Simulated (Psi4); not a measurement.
# GaCl (SMILES [Cl][Ga]): B3LYP/aug-cc-pV5Z (density fitting, sweep point 4)

What is the vertical ionisation energy of GaCl at B3LYP/aug-cc-pV5Z (density fitting, sweep point 4)? 

The calculation is run with Psi4 1.11.

**What is known from experiment.**

Q: How long is the bond?
A: Electronic spectroscopy of the gaseous diatomic gives an equilibrium length r_e of 2.2017 Å for ⁶⁹Ga³⁵Cl in its ¹Σ ground state, as compiled in a reference work [1].

Q: What is the vibrational frequency?
A: The compiled harmonic wavenumber ω_e is 365.3 cm⁻¹ for the same isotopologue and state, also from electronic spectroscopy [1]. It is the harmonic constant, not the observed fundamental.

Q: How strong is the bond?
A: The compiled dissociation energy D₀ of ⁶⁹Ga³⁵Cl is 475 kJ/mol [1]. An older compilation gives 4.9 eV [2], which is the same within rounding. A well depth calculated without spin-orbit coupling should lie above D₀ by roughly 12 kJ/mol, about 2 from zero-point energy and 10 from the spin-orbit lowering of the separated atoms.

Q: Where does the molecule absorb in the ultraviolet?
A: Molecular absorption spectrometry of the gas uses a band at 248.2 nm [2].

Q: What are the nuclear quadrupole couplings?
A: For gallium, a compiled microwave value of e²Qq is −84.7 MHz [3]; a second compilation lists the same magnitude, without the sign, for ⁶⁹Ga [4]. It is an old value and outdated: later work gives a larger magnitude, roughly 92 MHz. For chlorine, the compiled microwave value is −20 MHz [3], also old and doubtful, since later work gives a smaller magnitude.

Sources

[1] a printed reference work, on Group 13 diatomic hydrides and halides
[2] a printed reference work, on molecular absorption spectrometry of diatomic metal halides
[3] a printed reference work, on nuclear quadrupole coupling in group III compounds
[4] a printed reference work, on nuclear quadrupole resonance data for metal compounds

This is context; the session makes no direct comparison.

### Step 1. Starting point

GaCl: 2 atoms, total charge 0, spin state singlet. As SMILES, `[Cl][Ga]`. The shape comes from GFN2-xTB, which is rough for such elements, and wasn't checked as a minimum.

Bond lengths: Cl1–Ga2 2.169 Å.

### Step 2. A single-point energy at B3LYP/aug-cc-pV5Z (density fitting, sweep point 4)

calc.in reads:

```
memory 1600 mb

molecule {
  0 1
  Cl     0.00000000     0.00000000     0.00000000
  Ga     0.00000000     0.00000000     4.09806007
  units au
  symmetry c1
}

set globals {
  puream               true
  scf_type             df
  dft_radial_points    99
  dft_spherical_points 590
}

E, wfn = energy("b3lyp/aug-cc-pV5Z", return_wfn=True)
```

Run with:

```sh
$ psi4 -n 1 calc.in calc.out
```

calc.out:

```text
Psi4 1.11 release

   => Loading Basis Set <=

    Name: AUG-CC-PV5Z
    Role: ORBITAL
    Keyword: BASIS

         ---------------------------------------------------------
                                   SCF
                              RKS Reference
                        1 Threads,   1525 MiB Core
         ---------------------------------------------------------

  ==> Geometry <==

    Molecular point group: c1
    Full point group: C_inf_v

    Geometry (in Bohr), charge = 0, multiplicity = 1:

       Center              X                  Y                   Z               Mass
    ------------   -----------------  -----------------  -----------------  -----------------
         CL           0.000000000000     0.000000000000    -2.718732379997    34.968852682000
         GA           0.000000000000     0.000000000000     1.379327690003    68.925573500000

  Running in c1 symmetry.

  Rotational constants: A = ************  B =      0.15451  C =      0.15451 [cm^-1]
  Rotational constants: A = ************  B =   4632.21566  C =   4632.21566 [MHz]
  Nuclear repulsion =  128.597431711146214

  Charge       = 0
  Multiplicity = 1
  Electrons    = 48
  Nalpha       = 24
  Nbeta        = 24

  ==> Algorithm <==

  SCF Algorithm Type is DF.
  DIIS enabled.
  MOM disabled.
  Fractional occupation disabled.
  Guess Type is SAD.
  Energy threshold   = 1.00e-06
  Density threshold  = 1.00e-06
  Integral threshold = 1.00e-12

  ==> Primary Basis <==

  Basis Set: AUG-CC-PV5Z
    Blend: AUG-CC-PV5Z
    Number of shells: 61
    Number of basis functions: 271
    Number of Cartesian functions: 382
    Spherical Harmonics?: true
    Max angular momentum: 5

  ==> DFT Potential <==

   => LibXC <=

    Version 7.1.2

   => Composite Functional: B3LYP <=

    B3LYP Hyb-GGA Exchange-Correlation Functional

    Deriv               =              1
    GGA                 =           TRUE
    Meta                =          FALSE

    Exchange Hybrid     =           TRUE
    MP2 Hybrid          =          FALSE

   => Exchange Functionals <=

    0.0800   Slater exchange
    0.7200         Becke 88

   => Exact (HF) Exchange <=

    0.2000               HF

   => Correlation Functionals <=

    0.1900   Vosko, Wilk & Nusair (VWN5_RPA)
    0.8100   Lee, Yang & Parr

   => LibXC Density Thresholds  <==

    XC_HYB_GGA_XC_B3LYP:  1.00E-15

   => Molecular Quadrature <=

    Radial Scheme          =       TREUTLER
    Pruning Scheme         =           NONE
    Nuclear Scheme         =       TREUTLER

    Blocking Scheme        =         OCTREE
    BS radius alpha        =              1
    Pruning alpha          =              1
    Radial Points          =             99
    Spherical Points       =            590
    Total Points           =         115307
    Total Blocks           =           1017
    Max Points             =            256
    Max Functions          =            271
    Weights Tolerance      =       1.00E-15

   => Loading Basis Set <=

    Name: (AUG-CC-PV5Z AUX)
    Role: JKFIT
    Keyword: DF_BASIS_SCF

  ==> Integral Setup <==

  DFHelper Memory: AOs need 0.327 GiB; user supplied 0.366 GiB.
  SCF_SUBTYPE=INCORE selected. In-core MEM_DF algorithm will be used.
  Using in-core AOs.

  ==> MemDFJK: Density-Fitted J/K Matrices <==

    J tasked:                   Yes
    K tasked:                   Yes
    wK tasked:                   No
    Memory [MiB]:               374
    Algorithm:                 Core
    Schwarz Cutoff:           1E-12
    Mask sparsity (%):       0.0082
    Fitting Condition:        1E-10

   => Auxiliary Basis Set <=

  Basis Set: (AUG-CC-PV5Z AUX)
    Blend: AUG-CC-PV5Z-JKFIT
    Number of shells: 115
    Number of basis functions: 553
    Number of Cartesian functions: 812
    Spherical Harmonics?: true
    Max angular momentum: 6

  Cached 100.0% of DFT collocation blocks in 0.751 [GiB].

  Minimum eigenvalue in the overlap matrix is 3.5496898434E-05.
  Reciprocal condition number of the overlap matrix is 5.5419134407E-06.
    Using symmetric orthogonalization.

  ==> Pre-Iterations <==

  SCF Guess: Superposition of Atomic Densities via on-the-fly atomic UHF (no occupation information).

   -------------------------
    Irrep   Nso     Nmo
   -------------------------
     A        271     271
   -------------------------
    Total     271     271
   -------------------------

  ==> Iterations <==

                           Total Energy        Delta E     RMS |[F,P]|

   @DF-RKS iter SAD: -2381.74060348753937   -2.38174e+03   0.00000e+00
   @DF-RKS iter   1: -2382.85717958808391   -1.11658e+00   1.52595e-02 DIIS/ADIIS
   @DF-RKS iter   2: -2321.32891080324725    6.15283e+01   3.68735e-02 DIIS/ADIIS
   @DF-RKS iter   3: -2384.28450620697504   -6.29556e+01   5.21392e-03 DIIS/ADIIS
   @DF-RKS iter   4: -2384.77187564017595   -4.87369e-01   3.61409e-03 DIIS/ADIIS
   @DF-RKS iter   5: -2385.23326421258025   -4.61389e-01   1.11554e-03 DIIS/ADIIS
   @DF-RKS iter   6: -2385.25943736319459   -2.61732e-02   1.91214e-04 DIIS/ADIIS
   @DF-RKS iter   7: -2385.26028658423729   -8.49221e-04   1.04870e-04 DIIS/ADIIS
   @DF-RKS iter   8: -2385.26053198352975   -2.45399e-04   9.73298e-06 DIIS
   @DF-RKS iter   9: -2385.26053494320058   -2.95967e-06   1.31214e-06 DIIS
   @DF-RKS iter  10: -2385.26053499931504   -5.61145e-08   2.68457e-07 DIIS
  Energy and wave function converged.

  ==> Post-Iterations <==

   Electrons on quadrature grid:
      Ntotal   =   47.9999998522 ; deviation = -1.478e-07

    Orbital Energies [Eh]
    ---------------------

    Doubly Occupied:

       1A   -372.551696     2A   -101.492543     3A    -45.912451
       4A    -40.664012     5A    -40.664012     6A    -40.661800
       7A     -9.432241     8A     -7.189566     9A     -7.187781
      10A     -7.187781    11A     -5.505174    12A     -3.788752
      13A     -3.788752    14A     -3.782941    15A     -0.851566
      16A     -0.843275    17A     -0.843275    18A     -0.839047
      19A     -0.839047    20A     -0.783531    21A     -0.419254
      22A     -0.321100    23A     -0.321100    24A     -0.268905

    Virtual:

      25A     -0.070178    26A     -0.070178    27A     -0.006491
      28A     -0.000751    29A      0.014597    30A      0.014597
      31A      0.032706    32A      0.043315    33A      0.045715
      34A      0.045715    35A      0.053425    36A      0.053425
      37A      0.085577    38A      0.085577    39A      0.090567
      40A      0.109529    41A      0.116646    42A      0.122057
      43A      0.122057    44A      0.142564    45A      0.142564
      46A      0.160711    47A      0.160711    48A      0.162188
      49A      0.167500    50A      0.167500    51A      0.170467
      52A      0.170467    53A      0.200863    54A      0.208840
      55A      0.208840    56A      0.260924    57A      0.272477
      58A      0.272478    59A      0.283613    60A      0.283613
      61A      0.305574    62A      0.401822    63A      0.401822
      64A      0.410349    65A      0.455770    66A      0.455770
      67A      0.461879    68A      0.461879    69A      0.474910
      70A      0.478789    71A      0.478789    72A      0.484462
      73A      0.484462    74A      0.484736    75A      0.484736
      76A      0.499356    77A      0.499356    78A      0.514427
      79A      0.523343    80A      0.523343    81A      0.537190
      82A      0.537190    83A      0.538511    84A      0.538511
      85A      0.541395    86A      0.585250    87A      0.593592
      88A      0.593592    89A      0.618600    90A      0.618600
      91A      0.636321    92A      0.636321    93A      0.689098
      94A      0.801464    95A      0.808556    96A      0.808556
      97A      0.820554    98A      0.820554    99A      0.966826
     100A      0.980698   101A      0.980698   102A      1.010444
     103A      1.137534   104A      1.137534   105A      1.178155
     106A      1.178155   107A      1.188870   108A      1.188870
     109A      1.194616   110A      1.194616   111A      1.214574
     112A      1.233750   113A      1.233750   114A      1.265678
     115A      1.265678   116A      1.281559   117A      1.334404
     118A      1.334404   119A      1.334900   120A      1.334900
     121A      1.352664   122A      1.352664   123A      1.372719
     124A      1.372719   125A      1.386611   126A      1.386611
     127A      1.403790   128A      1.410429   129A      1.410429
     130A      1.428577   131A      1.428577   132A      1.437675
     133A      1.437675   134A      1.450967   135A      1.450967
     136A      1.489326   137A      1.489326   138A      1.556299
     139A      1.556299   140A      1.568174   141A      1.604152
     142A      1.604152   143A      1.630482   144A      1.642855
     145A      1.642855   146A      1.693789   147A      1.693789
     148A      1.728656   149A      1.769530   150A      1.769530
     151A      1.840872   152A      1.840872   153A      1.962826
     154A      2.054429   155A      2.054429   156A      2.086922
     157A      2.086922   158A      2.097168   159A      2.288567
     160A      2.487000   161A      2.518378   162A      2.518378
     163A      2.613156   164A      2.613156   165A      2.706550
     166A      2.706550   167A      2.709914   168A      2.918372
     169A      2.918372   170A      2.935238   171A      2.935238
     172A      2.960822   173A      2.960822   174A      3.003842
     175A      3.003842   176A      3.029788   177A      3.040710
     178A      3.040711   179A      3.044276   180A      3.044276
     181A      3.192554   182A      3.192554   183A      3.226140
     184A      3.226140   185A      3.242977   186A      3.242978
     187A      3.294225   188A      3.294225   189A      3.319781
     190A      3.319781   191A      3.327254   192A      3.327254
     193A      3.331118   194A      3.347181   195A      3.347181
     196A      3.349375   197A      3.349375   198A      3.409630
     199A      3.409630   200A      3.419634   201A      3.446358
     202A      3.446358   203A      3.485158   204A      3.485158
     205A      3.542324   206A      3.542324   207A      3.595256
     208A      3.638878   209A      3.638878   210A      3.647499
     211A      3.752081   212A      3.752081   213A      3.917901
     214A      3.917901   215A      3.951725   216A      3.951727
     217A      4.104520   218A      4.123978   219A      4.123978
     220A      4.146646   221A      4.146647   222A      4.268701
     223A      4.289001   224A      4.289002   225A      4.608559
     226A      4.608559   227A      5.028343   228A      5.028343
     229A      5.275369   230A      5.503538   231A      6.235381
     232A      6.235381   233A      6.318398   234A      6.318399
     235A      6.412891   236A      6.412891   237A      6.508593
     238A      7.044682   239A      7.044704   240A      7.067677
     241A      7.101409   242A      7.101409   243A      7.225833
     244A      7.225834   245A      7.341321   246A      7.341321
     247A      7.371507   248A      7.371507   249A      7.436752
     250A      7.436752   251A      7.515526   252A      7.515526
     253A      7.666204   254A      7.756036   255A      7.756036
     256A      7.760169   257A      7.760169   258A      7.908229
     259A      8.252226   260A      8.252226   261A      8.735704
     262A     10.286691   263A     10.286713   264A     10.518439
     265A     10.518439   266A     10.693547   267A     11.314476
     268A     36.781267   269A     36.781267   270A     37.471964
     271A     79.315593

    Final Occupation by Irrep:
              A
    DOCC [    24 ]
    NA   [    24 ]
    NB   [    24 ]

  @DF-RKS Final Energy: -2385.26053499931504

   => Energetics <=

    Nuclear Repulsion Energy =            128.5974317111462142
    One-Electron Energy =               -3576.7772212416271032
    Two-Electron Energy =                1146.1226576284257135
    DFT Exchange-Correlation Energy =     -83.2034030972602494
    Empirical Dispersion Energy =           0.0000000000000000
    VV10 Nonlocal Energy =                  0.0000000000000000
    Total Energy =                      -2385.2605349993154960

Computation Completed

Properties will be evaluated at   0.000000,   0.000000,   0.000000 [a0]

Properties computed using the SCF density matrix

 Multipole Moments:

 ------------------------------------------------------------------------------------
     Multipole            Electronic (a.u.)      Nuclear  (a.u.)        Total (a.u.)
 ------------------------------------------------------------------------------------

 L = 1.  Multiply by 2.5417464519 to convert [e a0] to [Debye]
 Dipole X            :         -0.0000000            0.0000000           -0.0000000
 Dipole Y            :          0.0000000            0.0000000            0.0000000
 Dipole Z            :          4.3008652           -3.4592921            0.8415731
 Magnitude           :                                                    0.8415731

 ------------------------------------------------------------------------------------

	total time  =         31 seconds =       0.52 minutes

    Psi4 run time: 0:00:31.18
```

Run time: 32 s. Hardware: 1 thread of Intel Xeon Platinum 8375C at 2.90GHz (Ice Lake), shared host; peak memory 2.3 GiB.

(Continued in part 2 of 2.)
